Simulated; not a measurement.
# SOF2 (thionyl fluoride): levels of theory compared

We compute a comparison of 6 runs (UHF/STO-3G, PBE/STO-3G, SVWN5/STO-3G, UPBE0/STO-3G, wB97X/STO-3G, CCSDT(Q)/STO-3G) of SOF2 (thionyl fluoride). 

Program for the calculation: unnamed code.

70 further runs of the same task are left out: 9 that didn't finish, 61 set aside as unsound or not needed.

**What is known from experiment.**

Rotational spectroscopy of the gas gives, in the A-reduction, $A = 8614.8$ MHz, $B = 8356.95$ MHz and $C = 4952.94$ MHz, as compiled in a reference work [4]. These constants include vibrational averaging, which usually leaves them a few tenths of a percent below those of the static equilibrium structure. That difference far exceeds the last digits quoted, so a calculation without vibrational corrections should not be judged by them.

The molecule is pyramidal, with sulfur at the apex. Compiled bond lengths are $141.2$ pm for S–O [1] and $1.585 \pm 0.005$ Å for S–F [2]. The F–S–O angle is $106.8^\circ$ [1] and the F–S–F angle $92.8 \pm 1^\circ$ [2]. A rigid molecule built from these four values, with the most abundant isotopes, reproduces the three rotational constants to roughly $0.1\,\%$. This shows that the figures are mutually consistent, but not that they are independent.

The total dipole moment is $1.63$ D, also a compiled value [3]. By symmetry it lies in the mirror plane that contains the S–O bond.

The F 1s binding energy depends most on an outside calibration. Gas-phase photoelectron spectroscopy with Mg K$\alpha$ radiation puts it at $693.6$ eV, on a scale where F 1s of CHF$_3$ lies at $694.4$ eV [5]. Any revision of that reference moves the value equally. A Hartree–Fock orbital energy omits the relaxation around the core hole and so overestimates the binding energy.

Sources

[1] a printed reference work, on bond angles and electron pair repulsion in molecules
[2] a printed reference work, on bond lengths and angles of inorganic molecules
[3] a printed reference work, on dielectric and dipole properties of inorganic substances
[4] a printed reference work, on rotational and centrifugal distortion constants of asymmetric rotors
[5] a printed reference work, on fluorine core-level binding energies from photoelectron spectroscopy

The runs below aren't set against these values.

## (1) Starting point

The species is SOF2 (4 atoms), meant as a singlet with charge 0. As SMILES, `O=S(F)F`. The F3–S2 distance was set to 3.176 Å, away from the relaxed value. At this shape a bond of the SMILES string is far longer than usual.

Bond lengths: O1–S2 1.419 Å, S2–F4 1.588 Å. Angles: O1–S2–F4 106.4°.

## (2) A single-point energy at UHF/STO-3G (run 1)

File job.yaml:

```yaml
crystal:
  periodic: [false, false, false]
  atoms:
    - symbol: O
      position_ang: [1.905521, -1.163826, -1.263905]
    - symbol: S
      position_ang: [0.821821, -1.656626, -0.491805]
    - symbol: F
      position_ang: [-1.124400, 0.804200, 0.000400]
    - symbol: F
      position_ang: [1.316421, -1.675026, 1.016995]
basis:
  gaussian:
    orbitals: STO-3G
magnetization:
  spin_polarized: true
accuracy: high
hamiltonian:
  xc: hf
```

Command:

```console
$ dft run job.yaml --threads 1 --pin off --max-ram 2610MiB --events-out events.jsonl --progress --plain --runs-dir runs
```

Standard output:

```text
Warning: RAYON_NUM_THREADS=1 ignored (pool sized by the plan → 1); use --threads N
Functional definition: HF
  name "HF"
  exchange = exact_x
  correlation = 0
418 factors; integrals over basis functions are off by at most 2.8e-8 eV
mean field evaluation 1: about -18021.5413 eV, gradient 2.1e1 eV
mean field evaluation 2: about -18021.6183 eV, gradient 2.1e1 eV
mean field evaluation 4: about -18023.7502 eV, gradient 1.3e1 eV
mean field evaluation 8: about -18017.1959 eV, gradient 1.3e1 eV
mean field evaluation 16: about -18030.6778 eV, gradient 4.6e-2 eV
mean field evaluation 32: about -18038.7405 eV, gradient 1.7e-5 eV
mean field evaluation 64: about -18038.7380 eV, gradient 5.4e-3 eV
mean field evaluation 96: about -18038.7371 eV, gradient 6.8e-3 eV
mean field evaluation 128: about -18038.7342 eV, gradient 1.9e-3 eV
mean field evaluation 160: about -18030.9238 eV, gradient 1.1e1 eV
mean field evaluation 192: about -18038.7433 eV, gradient 3.4e-2 eV
mean field evaluation 224: about -18028.7533 eV, gradient 1.8e1 eV
mean field evaluation 256: about -18031.0860 eV, gradient 1.0e1 eV
mean field evaluation 288: about -18017.0288 eV, gradient 1.3e1 eV
mean field evaluation 320: about -18038.7351 eV, gradient 1.6e-2 eV
mean field -18038.74052613 eV, -662.9114872379 hartree, gradient 1.7e-8 eV, S^2 1.003237; 8 other end points of the search recorded, 0 dependent functions left out
reference -18038.74052613 eV, -662.9114872379 hartree; 21, 21 occupied and 3, 3 virtual orbitals, 418 factors
Total energy: -18038.74052613 eV, -662.9114872379 hartree
```

It took 1.2 s on 1 thread of Arm Neoverse V1, shared host.

## (3) A single-point energy at PBE/STO-3G (run 2)

File molecule.yaml:

```yaml
crystal:
  periodic: [false, false, false]
  atoms:
    - {symbol: O, position_ang: [1.905521, -1.163826, -1.263905]}
    - {symbol: S, position_ang: [0.821821, -1.656626, -0.491805]}
    - {symbol: F, position_ang: [-1.124400, 0.804200, 0.000400]}
    - {symbol: F, position_ang: [1.316421, -1.675026, 1.016995]}
basis:
  gaussian: {orbitals: STO-3G}
accuracy: high
hamiltonian: {xc: {name: PBE}}
```

Command:

```console
$ dft run molecule.yaml --threads 1 --pin off --max-ram 2610MiB --events-out events.jsonl --progress --plain --runs-dir runs
```

Standard output:

```text
Warning: RAYON_NUM_THREADS=1 ignored (pool sized by the plan → 1); use --threads N
Functional definition: PBE
  name "PBE"
  parameter kappa = 0.804
  parameter beta = 0.06672455060314922
  exchange = pbe_x(kappa = kappa, mu = beta*pi^2/3)
  correlation = pbe_c(beta = beta)
418 factors; integrals over basis functions are off by at most 2.8e-8 eV
mean field evaluation 1: about -18053.7748 eV, gradient 3.8e1 eV
mean field evaluation 2: about -17670.8163 eV, gradient 1.2e1 eV
mean field evaluation 4: about -18004.5905 eV, gradient 1.4e2 eV
mean field evaluation 8: about -18068.3452 eV, gradient 1.0e-1 eV
mean field evaluation 16: about -18047.9591 eV, gradient 1.3e1 eV
mean field evaluation 32: about -18068.2981 eV, gradient 1.6e0 eV
mean field -18068.33978168 eV, -663.9992398161 hartree, gradient 5.3e-9 eV, S^2 0.000000; 4 other end points of the search recorded, 0 dependent functions left out
reference -18068.33978263 eV, -663.9992398509 hartree; 21, 21 occupied and 3, 3 virtual orbitals, 418 factors
Total energy: -18068.33978263 eV, -663.9992398509 hartree
```

Run time: 1.6 s. Hardware: 1 thread of Arm Neoverse V1, shared host; peak memory 0.098 GiB.

Run 3 isn't shown in full; the table further down has it.

## (4) The energy at UPBE0/STO-3G (run 4)

File input.yaml:

```yaml
basis:
  gaussian: {orbitals: STO-3G}
crystal:
  periodic: [false, false, false]
  atoms:
    - {symbol: O, position_ang: [1.905521, -1.163826, -1.263905]}
    - {symbol: S, position_ang: [0.821821, -1.656626, -0.491805]}
    - {symbol: F, position_ang: [-1.124400, 0.804200, 0.000400]}
    - {symbol: F, position_ang: [1.316421, -1.675026, 1.016995]}
magnetization: {spin_polarized: true}
hamiltonian: {xc: pbe0}
accuracy: high
```

Command:

```console
$ dft run input.yaml --threads 1 --pin off --max-ram 2610MiB --events-out events.jsonl --progress --plain --runs-dir runs
```

Standard output:

```text
Warning: RAYON_NUM_THREADS=1 ignored (pool sized by the plan → 1); use --threads N
Functional definition: PBE0
  name "PBE0"
  parameter a = 0.25
[... 2 set-up lines as earlier in the session ...]
  exchange = (1 - a)*pbe_x(kappa = kappa, mu = beta*pi^2/3) + a*exact_x
[... 1 set-up line as earlier in the session ...]
418 factors; integrals over basis functions are off by at most 2.8e-8 eV
mean field evaluation 1: about -18056.4610 eV, gradient 2.5e1 eV
mean field evaluation 2: about -17675.2299 eV, gradient 9.5e0 eV
mean field evaluation 4: about -18020.8816 eV, gradient 8.4e1 eV
mean field evaluation 8: about -18069.5500 eV, gradient 5.2e-1 eV
mean field evaluation 16: about -18071.9887 eV, gradient 1.9e-2 eV
mean field evaluation 32: about -18057.2628 eV, gradient 2.0e1 eV
mean field evaluation 64: about -18071.9885 eV, gradient 2.0e-2 eV
mean field -18071.98896013 eV, -664.1333446507 hartree, gradient 2.6e-8 eV, S^2 0.990762; 7 other end points of the search recorded, 0 dependent functions left out
reference -18071.98896085 eV, -664.1333446772 hartree; 21, 21 occupied and 3, 3 virtual orbitals, 418 factors
Total energy: -18071.98896085 eV, -664.1333446772 hartree
```

Run time: 9.3 s. Hardware: 1 thread of Arm Neoverse V1, shared host; peak memory 0.14 GiB.

Run 5 isn't shown in full; the table further down has it.

## (5) The energy at CCSDT(Q)/STO-3G (run 6)

File job.yaml:

```yaml
crystal:
  periodic: [false, false, false]
  atoms:
    - {symbol: O, position_ang: [1.905521, -1.163826, -1.263905]}
    - {symbol: S, position_ang: [0.821821, -1.656626, -0.491805]}
    - {symbol: F, position_ang: [-1.124400, 0.804200, 0.000400]}
    - {symbol: F, position_ang: [1.316421, -1.675026, 1.016995]}
basis:
  gaussian: {orbitals: STO-3G}
correlation: {method: ccsdt_q, frozen_orbitals: {F: 1, O: 1, S: 5}}
accuracy: high
scf: {omitted_lower_state_checks: [cluster_reference, increment]}
```

Command:

```console
$ dft run job.yaml --threads 1 --pin off --max-ram 2610MiB --events-out events.jsonl --progress --plain --runs-dir runs
```

Standard output:

```text
Warning: RAYON_NUM_THREADS=1 ignored (pool sized by the plan → 1); use --threads N
[... 14 lines left out ...]
8 core orbitals not correlated: weight in the atoms' cores, before any rotation towards them, 1.000 or more for the frozen orbitals, at most 0.000 for the correlated occupied ones
[... 128 lines left out ...]
WARN: these amplitudes may be one of several solutions (largest doubles amplitude 0.99, level shift 19.07 eV)
Total energy: -18041.34601234 eV, -663.0072370899 hartree
Checks for a lower state left out: cluster_reference, increment
```

Run time: 1.9 s. Hardware: 1 thread of Arm Neoverse V1, shared host.

## (6) The series

| run | level | frozen core orbitals | energy (Eh) | wall time |
| --- | --- | --- | --- | --- |
| 1 | UHF/STO-3G | – | -662.911487 | 1.2 s |
| 2 | PBE/STO-3G | – | -663.999240 | 1.6 s |
| 3 | SVWN5/STO-3G | – | -661.193277 | 1.1 s |
| 4 | UPBE0/STO-3G | – | -664.133345 | 9.3 s |
| 5 | wB97X/STO-3G | – | -664.330670 | 6.9 s |
| 6 | CCSDT(Q)/STO-3G | 8 | -663.007237 | 1.9 s |

## (7) What came out

| quantity | value |
| --- | --- |
| run 6: total energy | -663.00724 Eh |
| run 6: correlation energy (8 core orbitals frozen) | -392.1 mEh |
| run 6: T1 diagnostic | 0.059 |

In words: Totals of different functionals can't be ranked against each other. In run 6 the log says that unrestricted orbitals would lower the reference, so the values rest on an unstable closed-shell determinant (other closed-shell runs at this shape may share the fault). In runs 1, 2, 3, 4, 5, 6 the basis is minimal, so the values are rough. In runs 2, 3, 5 a closed-shell determinant meets a far-stretched bond, which it describes badly. Spin contamination of the reference: run 1 ⟨S²⟩ = 1.00, run 4 ⟨S²⟩ = 0.99. Where it is this large, the reference is a mixture of spin states, and values that rest on it are in doubt. All runs together took 22 s, the longest 9.3 s.
